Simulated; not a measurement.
**AsF3 (arsenic trifluoride): levels of theory compared**

We compute a comparison of 6 runs (PBE/STO-3G, r2SCAN0/STO-3G, MP2/STO-3G, UMP2/STO-3G, CCSDT(Q)/STO-3G, FCI/STO-3G) of AsF3 (arsenic trifluoride). 

Program for the calculation: unnamed code.

37 further runs of the same task are left out: 10 that didn't finish, 27 set aside as unsound or not needed.

**Experimental background.**

Arsenic trifluoride is a pyramidal molecule of C₃ᵥ symmetry. The values below are for the gas and are taken from reference works.

The As–F bond length is given as 1.706 Å [8], as 1.710 Å from electron diffraction and microwave work [7], and, in an older value, as 1.712 ± 0.005 Å [9]. The F–As–F angle is given as 95.8° [5], 95.9°, again from electron diffraction and microwave work [7], and 96.2° [6]. These values span 0.006 Å and 0.4°. A rotational constant of 0.1961011 cm⁻¹ is listed [10]; its size matches B, for rotation about an axis perpendicular to the threefold axis. Arsenic and fluorine each have a single stable isotope, so it refers to one isotopologue.

The vibrational frequencies are 738.5 cm⁻¹ for the symmetric stretch ν₁ (A₁), 336.8 cm⁻¹ for the symmetric bend ν₂ (A₁), 698.8 cm⁻¹ for the degenerate stretch ν₃ (E) and 262.0 cm⁻¹ for the degenerate bend ν₄ (E) [4]. Anharmonicity places observed stretching fundamentals below the harmonic frequencies, here by roughly 1%, which is far more than the last quoted digit.

The electric dipole moment is 2.59 ± 0.05 D [3]. In the ultraviolet photoelectron spectrum the first band, assigned to ionisation from an a₁ orbital, has a vertical energy of 13.00 eV [11].

The enthalpy of formation of the gas from the elements is −187.80 kcal/mol at 298 K and −186.82 kcal/mol at 0 K [2]. An older compilation gives −218.3 kcal/mol at 25 °C [1]; this is about 30 kcal/mol more negative than the usual value, near −188 kcal/mol, and is doubtful. Zero-point energy is greater in the molecule than in the elements from which it forms, so a static reaction energy should be more negative than the 0 K enthalpy, by roughly 2 kcal/mol.

Sources

[1] a printed reference work, on standard heats of formation of inorganic compounds
[2] a printed reference work, on standard thermochemical data for arsenic and barium compounds
[3] a printed reference work, on gas-phase electric dipole moments of inorganic molecules
[4] a printed reference work, on vibrational frequencies of pyramidal inorganic molecules and ions
[5] a printed reference work, on bond angles and electron pair repulsion in molecules
[6] a printed reference work, on shapes of AB3 molecules and bond angles
[7] a printed reference work, on gas-phase structures of small inorganic molecules
[8] a printed reference work, on bond lengths and angles of gas-phase molecules
[9] a printed reference work, on bonding and structure of organoarsenic and organoantimony compounds
[10] a printed reference work, on rotational constants and geometries of four-atomic molecules
[11] a printed reference work, on ultraviolet photoelectron ionization energies of small molecules

The runs below aren't set against these values.

### 1 The system as given

AsF3 has 4 atoms, charge 0, and is taken as a singlet. SMILES: `F[As](F)F`. The F4–As2 distance was set to 2.573 Å, away from the relaxed value. At this shape a bond of the SMILES string is far longer than usual.

Bond lengths: F1–As2 1.715 Å, As2–F3 1.715 Å. Angles: F1–As2–F3 95.9°.

### 2 The energy at PBE/STO-3G (run 1)

File run.yaml:

```yaml
crystal:
  periodic: [false, false, false]
  atoms:
    - {symbol: F, position_ang: [-0.528768, -0.296849, 1.861996]}
    - {symbol: As, position_ang: [-0.544848, -1.149679, 0.373716]}
    - {symbol: F, position_ang: [1.121072, -1.558369, 0.386606]}
    - {symbol: F, position_ang: [-0.296160, 0.927580, -1.124280]}
basis:
  gaussian:
    orbitals: STO-3G
total_charge: 0
hamiltonian:
  xc: pbe
accuracy: high
```

Started as:

```
dft run run.yaml --threads 1 --pin off --max-ram 3480MiB --events-out events.jsonl --progress --plain --runs-dir runs
```

The program printed:

```text
Warning: RAYON_NUM_THREADS=1 ignored (pool sized by the plan → 1); use --threads N
Functional definition: PBE
  name "PBE"
  parameter kappa = 0.804
  parameter beta = 0.06672455060314922
  exchange = pbe_x(kappa = kappa, mu = beta*pi^2/3)
  correlation = pbe_c(beta = beta)
527 factors; integrals over basis functions are off by at most 3.2e-8 eV
mean field evaluation 1: about -68157.3172 eV, gradient 2.5e1 eV
mean field evaluation 2: about -67825.0805 eV, gradient 6.1e1 eV
mean field evaluation 4: about -68149.8033 eV, gradient 3.4e1 eV
mean field evaluation 8: about -68163.7811 eV, gradient 1.3e-1 eV
mean field evaluation 16: about -68143.6420 eV, gradient 9.2e0 eV
mean field -68163.78118470 eV, -2504.9727554676 hartree, gradient 3.4e-8 eV, S^2 0.000000; 0 other end points of the search recorded, 0 dependent functions left out
reference -68163.78118586 eV, -2504.9727555102 hartree; 30, 30 occupied and 3, 3 virtual orbitals, 527 factors
Total energy: -68163.78118586 eV, -2504.9727555102 hartree
```

Wall time 1.8 s (1 thread of Arm Neoverse V2, shared host); peak memory 0.1 GiB.

### 3 A single-point energy at r2SCAN0/STO-3G (run 2)

File in.yaml:

```yaml
crystal:
  periodic: [false, false, false]
  atoms:
    - symbol: F
      position_ang: [-0.528768, -0.296849, 1.861996]
    - symbol: As
      position_ang: [-0.544848, -1.149679, 0.373716]
    - symbol: F
      position_ang: [1.121072, -1.558369, 0.386606]
    - symbol: F
      position_ang: [-0.296160, 0.927580, -1.124280]
basis:
  gaussian: {orbitals: STO-3G}
hamiltonian: {xc: {name: r2SCAN0}}
accuracy: high
```

Started as:

```
dft run in.yaml --threads 1 --pin off --max-ram 3480MiB --events-out events.jsonl --progress --plain --runs-dir runs
```

The program printed:

```text
Warning: RAYON_NUM_THREADS=1 ignored (pool sized by the plan → 1); use --threads N
Functional definition: r2SCAN0
  name "r2SCAN0"
  parameter a = 0.25
  parameter k0 = 0.174
  parameter k1 = 0.065
  parameter a1 = 4.9479
  exchange = (1 - a)*r2scan_x(k0 = k0, k1 = k1, a1 = a1) + a*exact_x
  correlation = r2scan_c
527 factors; integrals over basis functions are off by at most 3.2e-8 eV
mean field evaluation 1: about -68175.4364 eV, gradient 2.6e1 eV
mean field evaluation 2: about -67853.1855 eV, gradient 9.2e1 eV
mean field evaluation 4: about -68177.6307 eV, gradient 2.2e1 eV
mean field evaluation 8: about -68177.9741 eV, gradient 2.2e1 eV
mean field evaluation 16: about -68182.9866 eV, gradient 1.1e-6 eV
mean field -68182.98655332 eV, -2505.6785397464 hartree, gradient 1.3e-8 eV, S^2 0.000000; 0 other end points of the search recorded, 0 dependent functions left out
reference -68182.98655348 eV, -2505.6785397521 hartree; 30, 30 occupied and 3, 3 virtual orbitals, 527 factors
Total energy: -68182.98655348 eV, -2505.6785397521 hartree
```

Run time: 4.5 s. Hardware: 1 thread of Arm Neoverse V2, shared host; peak memory 0.15 GiB.

Runs 3 to 5 aren't shown in full; the table further down has their settings and results.

### 4 A single-point energy at FCI/STO-3G (run 6)

File molecule.yaml:

```yaml
crystal:
  periodic: [false, false, false]
  atoms:
    - symbol: F
      position_ang: [-0.528768, -0.296849, 1.861996]
    - symbol: As
      position_ang: [-0.544848, -1.149679, 0.373716]
    - symbol: F
      position_ang: [1.121072, -1.558369, 0.386606]
    - symbol: F
      position_ang: [-0.296160, 0.927580, -1.124280]
basis:
  gaussian:
    orbitals: STO-3G
correlation:
  method: fci
  frozen_orbitals: {As: 9, F: 1}
accuracy: high
```

Started as:

```
dft run molecule.yaml --threads 1 --pin off --max-ram 3480MiB --events-out events.jsonl --progress --plain --runs-dir runs
```

The program printed, shortened:

```text
Warning: RAYON_NUM_THREADS=1 ignored (pool sized by the plan → 1); use --threads N
Functional definition: HF
  name "HF"
[...]
527 factors; integrals over basis functions are off by at most 3.2e-8 eV
[...]
mean field -68115.66306941 eV, -2503.2044473459 hartree, gradient 1.2e-8 eV, S^2 0.000000; 0 other end points of the search recorded, 0 dependent functions left out; unrestricted orbitals would lower it
[...]
unrestricted determinant -68118.87106094 eV, -2503.3223388605 hartree, S^2 0.9270
12 core orbitals not correlated: weight in the atoms' cores, before any rotation towards them, 1.000 or more for the frozen orbitals, at most 0.000 for the correlated occupied ones
reference -68115.66306941 eV, -2503.2044473459 hartree; 18, 18 occupied and 3, 3 virtual orbitals, 527 factors
state -68121.55914541 eV, -2503.4211241424 hartree
Total energy: -68121.55914541 eV, -2503.4211241424 hartree
```

It took 8.7 s on 1 thread of Arm Neoverse V2, shared host; peak memory 0.2 GiB.

### 5 The series

```tsv
run	level	frozen core orbitals	energy (Eh)	wall time
1	PBE/STO-3G	–	-2504.972756	1.8 s
2	r2SCAN0/STO-3G	–	-2505.678540	4.5 s
3	MP2/STO-3G	12	-2503.346197	0.52 s
4	UMP2/STO-3G	12	-2503.382370	1.7 s
5	CCSDT(Q)/STO-3G	12	-2503.421230	1.6 s
6	FCI/STO-3G	12	-2503.421124	8.7 s
```

### 6 What came out

| quantity | value |
| --- | --- |
| run 6: total energy | -2503.42112 Eh |
| run 6: correlation energy (12 core orbitals frozen) | -216.7 mEh |

In words: Against full CI in this basis: MP2 +74.9 mEh; UMP2 +38.8 mEh; CCSDT(Q) -0.1 mEh. Totals of different functionals can't be ranked against each other. In runs 3, 5 the log says that unrestricted orbitals would lower the reference, so the values rest on an unstable closed-shell determinant (other closed-shell runs at this shape may share the fault). In runs 1, 2, 3, 4, 5, 6 the basis is minimal, so the values are rough. Spin contamination of the reference: run 4 ⟨S²⟩ = 0.93. Where it is this large, the reference is a mixture of spin states, and values that rest on it are in doubt. All runs together took 19 s, the longest 8.7 s.
